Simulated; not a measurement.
# A workflow on PF3 (phosphorus trifluoride)

Aim: a series of 32 runs (HF/STO-3G, UHF/STO-3G, HF/3-21G, UHF/3-21G, HF/6-31G*, UHF/6-31G*, B3LYP/6-31G*, UB3LYP/6-31G*, and more) of F3P. 

The results are computed with an electronic-structure code.

**What is known from experiment.**

These values describe the free PF₃ molecule in the gas phase, a pyramidal symmetric top, and all come from reference works. The rotational constant for the axes perpendicular to the symmetry axis (A = B) is 7819.9 MHz, compiled from rotational spectroscopy [5]. Another compilation gives 0.260847 cm⁻¹ [4], which on conversion agrees to about 0.1 MHz.

All four fundamentals appear in two compilations each. The symmetric stretch ν₁ (A₁) is put at 893.2 cm⁻¹ [2] and 892 cm⁻¹ [3], and the symmetric bend ν₂ (A₁) at 486.5 cm⁻¹ [2] and 487 cm⁻¹ [3]. The degenerate stretch ν₃ (E) is put at 858.4 cm⁻¹ [2] and 860 cm⁻¹ [1], and the degenerate bend ν₄ (E) at 345.6 cm⁻¹ [2] and 344 cm⁻¹ [1]. Within each pair the difference is below 2 cm⁻¹. Because these are observed fundamentals, harmonic wavenumbers calculated for the static molecule should lie higher, by roughly 10 cm⁻¹ for the stretches.

The dipole moment is given as 1.03 D [9] and 1.0 D [7]. For the geometry, one work gives a P–F length of 157 pm and an F–P–F angle of 97.7° [6]. Another gives a length of 1.56 Å, from gas electron diffraction or microwave work [8].

The first ionisation energy is 12.30 eV [13]. This matches the vertical energy usually reported for PF₃; the adiabatic energy is lower. The electron affinity is given as −1 eV [13], the negative sign meaning that the anion lies above the neutral molecule and a free electron.

The enthalpy of formation is less settled. The standard value for the gas is given as −958.4 kJ/mol [10], whereas other compilations have about −919 kJ/mol. A value of −944.8 kJ/mol, derived from the reaction of CaF₂ with PCl₃ [12], is 13.6 kJ/mol less negative than the first. An older value for the ideal gas, formed from the elements at 0 K, is −224.0 ± 0.9 kcal/mol [11]. Any comparison must use the same reference form of phosphorus, since red phosphorus lies below white by roughly 18 kJ/mol per mole of atoms.

Three geometric values are doubtful. A P–F length of 1.54 Å [7] is an old value and is short against the usual 1.57 Å. The accompanying F–P–F angle of 104° [7] is also old and is clearly too wide, the usual angle being about 97.8°. An angle of 96.9°, from gas electron diffraction or microwave work [8], is much closer but still slightly low, and later gas-phase work favours the larger angle.

Sources

[1] a printed reference work, on vibrational frequencies and rotational constants of small molecules
[2] a printed reference work, on vibrational frequencies of pyramidal inorganic molecules and ions
[3] a printed reference work, on rotational constants, vibrational frequencies and rotation barriers of molecules
[4] a printed reference work, on rotational constants and geometries of four-atomic molecules
[5] a printed reference work, on rotational energy levels of symmetric rotor molecules
[6] a printed reference work, on bonding and geometry of period 3 fluorides
[7] a printed reference work, on dipole moments and bond data of small molecules
[8] a printed reference work, on shapes of AB3 molecules and bond angles
[9] a printed reference work, on dielectric and dipole properties of inorganic substances
[10] a printed reference work, on standard thermodynamic properties of inorganic substances
[11] a printed reference work, on enthalpies of formation of small gas molecules
[12] a printed reference work, on thermochemistry and electrode potentials of phosphorus compounds
[13] a printed reference work, on absolute electronegativity and hardness of atoms and ligands

This is context; the session makes no direct comparison.

## 1. The molecule

The species is PF3 (4 atoms), meant as a singlet with charge 0. As SMILES, `FP(F)F`. The shape is that of a PBE0-D4/def2-TZVP optimisation. The run starts from this shape.

Bond lengths: F1–P2 1.572 Å, P2–F3 1.572 Å, P2–F4 1.572 Å. Angles: F1–P2–F3 97.6°, F1–P2–F4 97.6°, F3–P2–F4 97.6°.

## 2. A geometry optimisation at HF/STO-3G (run 1)

job.yaml reads:

```yaml
crystal:
  periodic: [false, false, false]
  atoms:
    - symbol: F
      position_ang: [0.834400, -0.663200, 0.874500]
    - symbol: P
      position_ang: [-0.297500, 0.314600, 0.392300]
    - symbol: F
      position_ang: [-1.061900, -0.696500, -0.536900]
    - symbol: F
      position_ang: [0.525000, 1.045200, -0.730000]
basis:
  gaussian: {orbitals: STO-3G}
magnetization: {spin_polarized: false, initial_magnetization: 0}
hamiltonian: {xc: hf}
relax: {f_tol: 0.002}
output: {orbitals: {seedname: orbitals}}
```

Launch:

```
$ dft run job.yaml --threads 1 --pin off --max-ram 3480MiB --events-out events.jsonl --progress --plain --runs-dir runs
```

Output, cut to the lines that bear on the results:

```text
Warning: RAYON_NUM_THREADS=1 ignored (pool sized by the plan → 1); use --threads N
[...]
Functional definition: HF
  name "HF"
[...]
341 factors; integrals over basis functions are off by at most 3.3e-6 eV
[...]
mean field -17170.94830535 eV, -631.0207113349 hartree, gradient 3.8e-5 eV, S^2 0.000000; 0 other end points of the search recorded, 0 dependent functions left out
[...]
reference -17170.94830535 eV, -631.0207113349 hartree; 21, 21 occupied and 3, 3 virtual orbitals, 341 factors
relax step   1: F+E_penalty+E_count = -17170.94830535 eV  Δ(F+E_penalty+E_count) = +0.000e0 eV  max|allowed force component| = 3.050e0 eV/Å  Δτ_max = 0.0000 Å  (20 SCF iters, accepted)
[...]
relax step   4: F+E_penalty+E_count = -17171.15130019 eV  Δ(F+E_penalty+E_count) = -2.958e-4 eV  max|allowed force component| = 4.549e-3 eV/Å  Δτ_max = 0.0029 Å  (21 SCF iters, accepted)
[...]
relax step   5: F+E_penalty+E_count = -17171.15130089 eV  Δ(F+E_penalty+E_count) = -7.030e-7 eV  max|allowed force component| = 8.463e-5 eV/Å  Δτ_max = 0.0001 Å  (21 SCF iters, accepted)
341 factors; integrals over basis functions are off by at most 3.0e-6 eV
[...]
mean field -17171.15130089 eV, -631.0281712833 hartree, gradient 1.9e-5 eV, S^2 0.000000; 1 other end points of the search recorded, 0 dependent functions left out
[...]
reference -17171.15130089 eV, -631.0281712833 hartree; 21, 21 occupied and 3, 3 virtual orbitals, 341 factors
Total energy: -17171.15130089 eV, -631.0281712833 hartree
Atom 0 at     0.849984    -0.678049     0.868872 Å, force    -0.000039     0.000038     0.000000 eV/Å
Atom 1 at    -0.327614     0.346420     0.431978 Å, force     0.000061    -0.000068    -0.000085 eV/Å
Atom 2 at    -1.060614    -0.711563    -0.553178 Å, force     0.000009     0.000038     0.000040 eV/Å
Atom 3 at     0.538244     1.043292    -0.747772 Å, force    -0.000031    -0.000009     0.000045 eV/Å
Dipole moment:    -0.168924     0.178609     0.222750 e Å
```

Run time: 1.2 s. Hardware: 1 thread of Arm Neoverse V2, shared host.

Step by step:

| step | energy from the first frame kept (eV) | largest force (eV/Å) |
| --- | --- | --- |
| 1 | 0.0000 | 4.5447 |
| 2 | -0.1550 | 2.1738 |
| 3 | -0.2027 | 0.0645 |
| 4 | -0.2030 | 0.0068 |
| 5 | -0.2030 | 0.0001 |

After the run. Bond lengths: F1–P2 1.621 Å, P2–F3 1.621 Å, P2–F4 1.621 Å. Angles: F1–P2–F3 94.6°, F1–P2–F4 94.6°, F3–P2–F4 94.6°.

## 3. Vibrational wavenumbers at HF/STO-3G (run 2)

input.yaml reads:

```yaml
crystal:
  periodic: [false, false, false]
  atoms:
    - {symbol: F, position_ang: [0.849984, -0.678049, 0.868872]}
    - {symbol: P, position_ang: [-0.327614, 0.346420, 0.431978]}
    - {symbol: F, position_ang: [-1.060614, -0.711563, -0.553178]}
    - {symbol: F, position_ang: [0.538244, 1.043292, -0.747772]}
basis:
  gaussian: {orbitals: STO-3G}
phonons: {temperatures: {t_min: 298.15, t_max: 298.15, t_step: 1}}
hamiltonian: {xc: hf}
```

Launch:

```
$ dft run input.yaml --threads 1 --pin off --max-ram 3480MiB --events-out events.jsonl --progress --plain --runs-dir runs
```

Output, cut to the lines that bear on the results:

```text
Warning: RAYON_NUM_THREADS=1 ignored (pool sized by the plan → 1); use --threads N
[... 2 set-up lines as earlier in the session ...]
[...]
341 factors; integrals over basis functions are off by at most 3.6e-6 eV
[...]
mean field -17171.15130028 eV, -631.0281712611 hartree, gradient 8.0e-5 eV, S^2 0.000000; 0 other end points of the search recorded, 0 dependent functions left out
[...]
reference -17171.15130028 eV, -631.0281712611 hartree; 21, 21 occupied and 3, 3 virtual orbitals, 341 factors
[...]
341 factors; integrals over basis functions are off by at most 3.6e-6 eV
[...]
mean field -17171.15117819 eV, -631.0281667741 hartree, gradient 1.5e-6 eV, S^2 0.000000; 0 other end points of the search recorded, 0 dependent functions left out
[...]
reference -17171.15117819 eV, -631.0281667741 hartree; 21, 21 occupied and 3, 3 virtual orbitals, 341 factors
[...]
341 factors; integrals over basis functions are off by at most 3.6e-6 eV
[...]
reference -17171.15124544 eV, -631.0281692454 hartree; 21, 21 occupied and 3, 3 virtual orbitals, 341 factors
[...]
341 factors; integrals over basis functions are off by at most 3.6e-6 eV
mean field -17171.15124536 eV, -631.0281692425 hartree, gradient 1.5e-6 eV, S^2 0.000000; 0 other end points of the search recorded, 0 dependent functions left out
[...]
reference -17171.15124536 eV, -631.0281692425 hartree; 21, 21 occupied and 3, 3 virtual orbitals, 341 factors
Total energy: -17171.15130028 eV, -631.0281712611 hartree
Atom 0 at     0.849984    -0.678049     0.868872 Å, force    -0.000039     0.000037     0.000017 eV/Å
Atom 1 at    -0.327614     0.346420     0.431978 Å, force     0.000079    -0.000083    -0.000106 eV/Å
Atom 2 at    -1.060614    -0.711563    -0.553178 Å, force    -0.000010     0.000034     0.000043 eV/Å
Atom 3 at     0.538244     1.043292    -0.747772 Å, force    -0.000030     0.000012     0.000046 eV/Å
Dipole moment:    -0.168925     0.178609     0.222750 e Å
Vibrations: 362.60 362.60 473.12 986.83 990.82 990.83 cm⁻¹, zero-point energy 0.258308 eV
```

Run time: 2.4 s. Hardware: 1 thread of Arm Neoverse V2, shared host.

Runs 3 to 15 aren't shown in full; the table further down has their settings and results.

## 4. The doublet cation: a geometry optimisation at UB3LYP/6-31G(d) (Cartesian functions) (run 16)

in.yaml reads:

```yaml
crystal:
  periodic: [false, false, false]
  atoms:
    - {symbol: F, position_ang: [0.847583, -0.673621, 0.889094]}
    - {symbol: P, position_ang: [-0.301364, 0.318666, 0.397367]}
    - {symbol: F, position_ang: [-1.079385, -0.707417, -0.545150]}
    - {symbol: F, position_ang: [0.533166, 1.062471, -0.741411]}
basis:
  gaussian:
    orbitals: "6-31G*"
total_charge: 1
magnetization:
  spin_polarized: true
  initial_magnetization: 1
hamiltonian:
  xc: {name: B3LYP}
relax: {}
```

Launch:

```
$ dft run in.yaml --threads 1 --pin off --max-ram 3480MiB --events-out events.jsonl --progress --plain --runs-dir runs
```

Output, cut to the lines that bear on the results:

```text
Warning: RAYON_NUM_THREADS=1 ignored (pool sized by the plan → 1); use --threads N
[...]
Functional definition: B3LYP
  name "B3LYP"
[...]
586 factors; integrals over basis functions are off by at most 2.6e-4 eV
[...]
mean field -17429.36408000 eV, -640.5173158929 hartree, gradient 4.1e-5 eV, S^2 0.753585; 0 other end points of the search recorded, 0 dependent functions left out
[...]
reference -17429.36422560 eV, -640.5173212436 hartree; 21, 20 occupied and 43, 44 virtual orbitals, 586 factors
relax step   1: F+E_penalty+E_count = -17429.36408000 eV  Δ(F+E_penalty+E_count) = +0.000e0 eV  max|allowed force component| = 4.071e0 eV/Å  Δτ_max = 0.0000 Å  (29 SCF iters, accepted)
[...]
relax step   5: F+E_penalty+E_count = -17430.06982858 eV  Δ(F+E_penalty+E_count) = -1.468e-2 eV  max|allowed force component| = 6.378e-2 eV/Å  Δτ_max = 0.0306 Å  (27 SCF iters, accepted)
[...]
relax step   6: F+E_penalty+E_count = -17430.07028178 eV  Δ(F+E_penalty+E_count) = -4.532e-4 eV  max|allowed force component| = 2.809e-3 eV/Å  Δτ_max = 0.0048 Å  (25 SCF iters, accepted)
586 factors; integrals over basis functions are off by at most 2.8e-4 eV
[...]
mean field -17430.07028178 eV, -640.5432683294 hartree, gradient 8.9e-6 eV, S^2 0.751835; 1 other end points of the search recorded, 0 dependent functions left out
[...]
reference -17430.07042956 eV, -640.5432737603 hartree; 21, 20 occupied and 43, 44 virtual orbitals, 586 factors
Total energy: -17430.07042956 eV, -640.5432737603 hartree
Atom 0 at     0.841244    -0.659051     0.968409 Å, force    -0.000668     0.000724     0.001036 eV/Å
Atom 1 at    -0.203096     0.214765     0.267788 Å, force     0.002186    -0.002303    -0.002809 eV/Å
Atom 2 at    -1.153860    -0.694044    -0.516548 Å, force    -0.000828     0.000714     0.000895 eV/Å
Atom 3 at     0.515712     1.138429    -0.719749 Å, force    -0.000690     0.000866     0.000878 eV/Å
Dipole moment:    -0.187536     0.198287     0.247297 e Å
```

Wall time 15 s (1 thread of Arm Neoverse V2, shared host); peak memory 0.14 GiB.

Steps, from the record of the run:

| step | energy from the first frame kept (eV) | largest force (eV/Å) |
| --- | --- | --- |
| 1 | 0.0000 | 6.0637 |
| 2 | -0.4322 | 3.9718 |
| 3 | -0.5626 | 2.2943 |
| 4 | -0.6911 | 0.3592 |
| 5 | -0.7057 | 0.0950 |
| 6 | -0.7062 | 0.0042 |

After the run. Bond lengths: F1–P2 1.531 Å, P2–F3 1.531 Å, P2–F4 1.531 Å. Angles: F1–P2–F3 108.6°, F1–P2–F4 108.6°, F3–P2–F4 108.6°.

Runs 17 to 31 aren't shown in full; the table further down has their settings and results.

## 5. Vibrational wavenumbers at BLYP/cc-pVTZ (run 32)

job.yaml reads:

```yaml
crystal:
  periodic: [false, false, false]
  atoms:
    - {symbol: F, position_ang: [0.857086, -0.681144, 0.899324]}
    - {symbol: P, position_ang: [-0.304450, 0.321929, 0.401439]}
    - {symbol: F, position_ang: [-1.091742, -0.715327, -0.551188]}
    - {symbol: F, position_ang: [0.539106, 1.074642, -0.749675]}
basis:
  gaussian: {orbitals: cc-pVTZ}
hamiltonian: {xc: {name: BLYP}}
phonons: {temperatures: {t_min: 298.15, t_max: 298.15, t_step: 1}}
```

Launch:

```
$ dft run job.yaml --threads 1 --pin off --max-ram 3480MiB --events-out events.jsonl --progress --plain --runs-dir runs
```

Output, cut to the lines that bear on the results:

```text
Warning: RAYON_NUM_THREADS=1 ignored (pool sized by the plan → 1); use --threads N
Functional definition: BLYP
  name "BLYP"
[...]
703 factors; their error is unknown
[...]
mean field -17445.36423975 eV, -641.1053109183 hartree, gradient 1.1e-5 eV, S^2 0.000000; 0 other end points of the search recorded, 0 dependent functions left out
[...]
reference -17445.36444246 eV, -641.1053183675 hartree; 21, 21 occupied and 103, 103 virtual orbitals, 703 factors
[...]
703 factors; their error is unknown
mean field -17445.36416498 eV, -641.1053081705 hartree, gradient 2.0e-6 eV, S^2 0.000000; 0 other end points of the search recorded, 0 dependent functions left out
[...]
reference -17445.36436771 eV, -641.1053156208 hartree; 21, 21 occupied and 103, 103 virtual orbitals, 703 factors
[...]
703 factors; their error is unknown
[...]
reference -17445.36440751 eV, -641.1053170832 hartree; 21, 21 occupied and 103, 103 virtual orbitals, 703 factors
[...]
703 factors; their error is unknown
mean field -17445.36420519 eV, -641.1053096481 hartree, gradient 1.9e-6 eV, S^2 0.000000; 0 other end points of the search recorded, 0 dependent functions left out
[...]
reference -17445.36440789 eV, -641.1053170972 hartree; 21, 21 occupied and 103, 103 virtual orbitals, 703 factors
Total energy: -17445.36444246 eV, -641.1053183675 hartree
Atom 0 at     0.857086    -0.681144     0.899324 Å, force     0.000549    -0.000321     0.001618 eV/Å
Atom 1 at    -0.304450     0.321929     0.401439 Å, force     0.000968    -0.001024    -0.001278 eV/Å
Atom 2 at    -1.091742    -0.715327    -0.551188 Å, force    -0.001693    -0.000354    -0.000056 eV/Å
Atom 3 at     0.539106     1.074642    -0.749675 Å, force     0.000176     0.001698    -0.000284 eV/Å
Dipole moment:    -0.123341     0.130413     0.162652 e Å
Vibrations: 310.82 310.84 435.28 786.36 786.38 818.80 cm⁻¹, zero-point energy 0.213778 eV
```

It took 19 s on 1 thread of Arm Neoverse V2, shared host; peak memory 0.12 GiB.

## 6. The series

| run | level | task | walk f tol | partner | energy (Eh) | dipole moment (D) | wall time |
| --- | --- | --- | --- | --- | --- | --- | --- |
| 1 | HF/STO-3G | optimise | 0.002 | base | -631.028171 | 1.59 | 1.2 s |
| 2 | HF/STO-3G | frequencies | – | base | -631.028171 | 1.59 | 2.4 s |
| 3 | UHF/STO-3G | energy | – | cation | -630.726158 | – | 0.22 s |
| 4 | UHF/STO-3G | optimise | – | cation | -630.739143 | – | 1.6 s |
| 5 | HF/3-21G | optimise | 0.002 | base | -635.775049 | 2.58 | 1.2 s |
| 6 | HF/3-21G | frequencies | – | base | -635.775049 | 2.58 | 2.3 s |
| 7 | UHF/3-21G | energy | – | cation | -635.325177 | – | 0.28 s |
| 8 | UHF/3-21G | optimise | – | cation | -635.347018 | – | 1.8 s |
| 9 | HF/6-31G* (Cartesian functions) | optimise | 0.002 | base | -639.129226 | 1.38 | 2.8 s |
| 10 | HF/6-31G* (Cartesian functions) | frequencies | – | base | -639.129226 | 1.38 | 6.3 s |
| 11 | UHF/6-31G* (Cartesian functions) | energy | – | cation | -638.709285 | – | 0.42 s |
| 12 | UHF/6-31G* (Cartesian functions) | optimise | – | cation | -638.745417 | – | 5.1 s |
| 13 | B3LYP/6-31G* (Cartesian functions) | optimise | 0.002 | base | -640.956441 | 1.13 | 7.5 s |
| 14 | B3LYP/6-31G* (Cartesian functions) | frequencies | – | base | -640.956441 | 1.13 | 14 s |
| 15 | UB3LYP/6-31G* (Cartesian functions) | energy | – | cation | -640.517321 | – | 2.1 s |
| 16 | UB3LYP/6-31G* (Cartesian functions) | optimise | – | cation | -640.543274 | – | 15 s |
| 17 | PBE/def2-SVP | optimise | 0.002 | base | -640.187269 | 1.17 | 5.1 s |
| 18 | PBE/def2-SVP | frequencies | – | base | -640.187269 | 1.17 | 8.7 s |
| 19 | UPBE/def2-SVP | energy | – | cation | -639.753136 | – | 2.5 s |
| 20 | UPBE/def2-SVP | optimise | – | cation | -639.776697 | – | 11 s |
| 21 | MP2/6-31G* (Cartesian functions) | optimise | 0.002 | base | -639.751672 | 1.28 | 5.1 s |
| 22 | MP2/6-31G* (Cartesian functions) | frequencies | – | base | -639.751672 | 1.28 | 13 s |
| 23 | UMP2/6-31G* (Cartesian functions) | energy | – | cation | -639.318825 | – | 0.58 s |
| 24 | UMP2/6-31G* (Cartesian functions) | optimise | – | cation | -639.350650 | – | 11 s |
| 25 | CCSD(T)/cc-pVDZ | optimise | 0.002 | base | -639.837484 | 1.63 | 88 s |
| 26 | CCSD(T)/cc-pVDZ | frequencies | – | base | -639.837484 | 1.63 | 3.9 min |
| 27 | MP2/cc-pVTZ | optimise | 0.002 | base | -640.190515 | 1.03 | 25 s |
| 28 | MP2/cc-pVTZ | frequencies | – | base | -640.190515 | 1.03 | 60 s |
| 29 | r2SCAN/def2-TZVP | optimise | 0.002 | base | -640.995741 | 0.89 | 15 s |
| 30 | r2SCAN/def2-TZVP | frequencies | – | base | -640.995741 | 0.89 | 35 s |
| 31 | BLYP/cc-pVTZ | optimise | 0.002 | base | -641.105318 | 1.16 | 11 s |
| 32 | BLYP/cc-pVTZ | frequencies | – | base | -641.105318 | 1.16 | 19 s |

## 7. Results

```
                                                                             quantity          value
                                                   run 32, BLYP/cc-pVTZ: total energy  -641.10532 Eh
                                                  run 32, BLYP/cc-pVTZ: dipole moment         1.16 D
                                       run 32, BLYP/cc-pVTZ: largest force on an atom     0.002 eV/Å
                                     run 32, BLYP/cc-pVTZ: lowest harmonic wavenumber       311 cm⁻¹
                                    run 32, BLYP/cc-pVTZ: highest harmonic wavenumber       819 cm⁻¹
                                              run 32, BLYP/cc-pVTZ: zero-point energy    20.6 kJ/mol
                         vertical ionisation energy (to the doublet cation), HF/3-21G      12.242 eV
                        vertical ionisation energy (to the doublet cation), HF/6-31G*      11.427 eV
                     vertical ionisation energy (to the doublet cation), B3LYP/6-31G*      11.949 eV
                       vertical ionisation energy (to the doublet cation), MP2/6-31G*      11.778 eV
   adiabatic ionisation energy (to the doublet cation, no zero-point term), HF/STO-3G       7.865 eV
   adiabatic ionisation energy (to the doublet cation, no zero-point term), HF/6-31G*      10.444 eV
adiabatic ionisation energy (to the doublet cation, no zero-point term), B3LYP/6-31G*      11.243 eV
  adiabatic ionisation energy (to the doublet cation, no zero-point term), MP2/6-31G*      10.912 eV
```

**Reading.** At HF/3-21G: removing an electron at fixed nuclei costs 12.24 eV (1181 kJ/mol). At HF/6-31G*: removing an electron at fixed nuclei costs 11.43 eV (264 kcal/mol). At B3LYP/6-31G*: the vertical ionisation energy comes to 11.95 eV (1153 kJ/mol). At MP2/6-31G*: the vertical ionisation energy comes to 11.78 eV (272 kcal/mol). At HF/STO-3G: the adiabatic ionisation energy (to the doublet cation, no zero-point term) is 7.86 eV (759 kJ/mol). In a minimal basis such a difference can be off by several eV, whatever the method. Totals of different functionals can't be ranked against each other. In runs 1, 2, 3, 4 the basis is minimal, so the values are rough. All runs together took 10 min, the longest 3.9 min.
